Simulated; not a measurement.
# UHF/6-31G(d) (spherical functions) run of SiH3 (silyl radical)

What is the vertical ionisation energy of SiH3 (silyl radical) at UHF/6-31G* (spherical functions)? 

The calculation is run with an electronic-structure code.

61 further runs of the same task are left out: 61 set aside as unsound or not needed.

**What is known from experiment.**

The silyl radical is a pyramid of $C_{3v}$ symmetry with three Si–H bonds and an unpaired electron in a silicon orbital of mixed 3s and 3p character; the values below are compiled ones from reference works. The 3p part of that orbital appears in ESR of the radical isolated in krypton, where the $^{29}\mathrm{Si}$ anisotropic coupling constant $B$ has a magnitude of $24$ G [5]. The isotropic $^{1}\mathrm{H}$ coupling of the matrix-trapped radical is $8.1$ G [6]. In krypton the radical rotates, and the observed $g_\perp = 2.005$ and $g_\parallel = 2.007$ [5] are motional averages, not the principal values of a fixed molecule.

The pyramid inverts through a planar form, and its umbrella mode $\nu_2$ ($A_1$) lies at $727.9\ \mathrm{cm^{-1}}$ in the gas [4]. This is an anharmonic interval in a double-well potential, so a harmonic frequency computed at the pyramidal minimum should lie above it.

For the energy of the bonds, the enthalpy of formation of the gas at $298$ K is given as $205.4 \pm 13$ kJ/mol [1] and as $200.4 \pm 2.5$ kJ/mol [2], which agree within their uncertainties. The $\mathrm{H_2Si{-}H}$ dissociation energy is listed as $268$ kJ/mol [3], which is low against the usual value of about $290$ kJ/mol and is doubtful as a benchmark. Adding an electron to the half-filled orbital releases $1.406$ eV, the electron affinity [3].

Sources

[1] a printed reference work, on heats of formation of free radicals
[2] a printed reference work, on enthalpies of formation of free radicals
[3] a printed reference work, on structure and properties of AH3 type molecules
[4] a printed reference work, on vibrational frequencies of pyramidal XH3 molecules
[5] a printed reference work, on ESR of matrix-isolated Group IV hydride radicals
[6] a printed reference work, on EPR hyperfine couplings of small inorganic radicals

The runs below aren't set against these values.

### Step 1. The structure to begin with

SiH3: 4 atoms, total charge 0, spin state doublet. SMILES: `[SiH3]`. Geometry: relaxed at GFN2-xTB.

Bond lengths: Si1–H2 1.449 Å, Si1–H3 1.449 Å, Si1–H4 1.448 Å. Angles: H2–Si1–H3 115.4°, H2–Si1–H4 115.4°, H3–Si1–H4 115.3°.

### Step 2. The energy at UHF/6-31G(d) (spherical functions)

Contents of input.yaml:

```yaml
crystal:
  periodic: [false, false, false]
  atoms:
    - {symbol: Si, position_ang: [0.206560, -0.018900, -0.115090]}
    - {symbol: H, position_ang: [0.587110, 0.661780, 1.105640]}
    - {symbol: H, position_ang: [-0.194960, -1.401590, 0.043390]}
    - {symbol: H, position_ang: [-0.598710, 0.758710, -1.033940]}
basis:
  gaussian:
    orbitals: 6-31G_st_-spherical.json
magnetization:
  spin_polarized: true
  initial_magnetization: 1
hamiltonian:
  xc: hf
accuracy: high
```

The basis set 6-31G* is read from a file made from the Basis Set Exchange's data (not shown).

On the command line:

```sh
$ dft run input.yaml --threads 1 --pin off --max-ram 2610MiB --events-out events.jsonl --progress --plain --runs-dir runs
```

The log of the run:

```text
Warning: RAYON_NUM_THREADS=1 ignored (pool sized by the plan → 1); use --threads N
Functional definition: HF
  name "HF"
  exchange = exact_x
  correlation = 0
451 factors; integrals over basis functions are off by at most 3.5e-9 eV
mean field evaluation 1: about -7907.0895 eV, gradient 6.5e0 eV
mean field evaluation 2: about -7907.1363 eV, gradient 6.6e0 eV
mean field evaluation 4: about -7907.6784 eV, gradient 5.2e-1 eV
mean field evaluation 8: about -7907.6852 eV, gradient 2.4e-3 eV
mean field -7907.68522281 eV, -290.6020719167 hartree, gradient 4.0e-8 eV, S^2 0.756267; 0 other end points of the search recorded, 0 dependent functions left out
reference -7907.68522281 eV, -290.6020719167 hartree; 9, 8 occupied and 15, 16 virtual orbitals, 451 factors
Total energy: -7907.68522281 eV, -290.6020719167 hartree
```

Run time: 0.14 s. Hardware: 1 thread of Arm Neoverse V2, shared host.

### Step 3. The singlet cation, same level

Contents of molecule.yaml:

```yaml
crystal:
  periodic: [false, false, false]
  atoms:
    - symbol: Si
      position_ang: [0.206560, -0.018900, -0.115090]
    - symbol: H
      position_ang: [0.587110, 0.661780, 1.105640]
    - symbol: H
      position_ang: [-0.194960, -1.401590, 0.043390]
    - symbol: H
      position_ang: [-0.598710, 0.758710, -1.033940]
basis:
  gaussian:
    orbitals: 6-31G_st_-spherical.json
total_charge: 1
accuracy: high
hamiltonian:
  xc: hf
```

The basis set 6-31G* is read from a file made from the Basis Set Exchange's data (not shown).

On the command line:

```sh
$ dft run molecule.yaml --threads 1 --pin off --max-ram 2610MiB --events-out events.jsonl --progress --plain --runs-dir runs
```

The log of the run:

```text
Warning: RAYON_NUM_THREADS=1 ignored (pool sized by the plan → 1); use --threads N
Functional definition: HF
  name "HF"
  exchange = exact_x
  correlation = 0
451 factors; integrals over basis functions are off by at most 3.5e-9 eV
mean field evaluation 1: about -7899.4814 eV, gradient 8.2e0 eV
mean field evaluation 2: about -7899.4864 eV, gradient 8.2e0 eV
mean field evaluation 4: about -7899.7941 eV, gradient 2.3e-1 eV
mean field evaluation 8: about -7899.7944 eV, gradient 1.2e-5 eV
mean field -7899.79437741 eV, -290.3120886970 hartree, gradient 2.3e-8 eV, S^2 0.000000; 0 other end points of the search recorded, 0 dependent functions left out
reference -7899.79437741 eV, -290.3120886970 hartree; 8, 8 occupied and 16, 16 virtual orbitals, 451 factors
Total energy: -7899.79437741 eV, -290.3120886970 hartree
```

Run time: 0.12 s. Hardware: 1 thread of Arm Neoverse V2, shared host.

### Step 4. What came out

At UHF/6-31G* (spherical functions):

| quantity | value |
| --- | --- |
| doublet SiH3: total energy | -290.60207 Eh |
| doublet SiH3: ⟨S²⟩ | 0.756 |
| singlet cation: total energy | -290.31209 Eh |
| vertical ionisation energy (to the singlet cation) | 7.891 eV |

In words: The vertical ionisation energy comes to 7.89 eV (761 kJ/mol). 
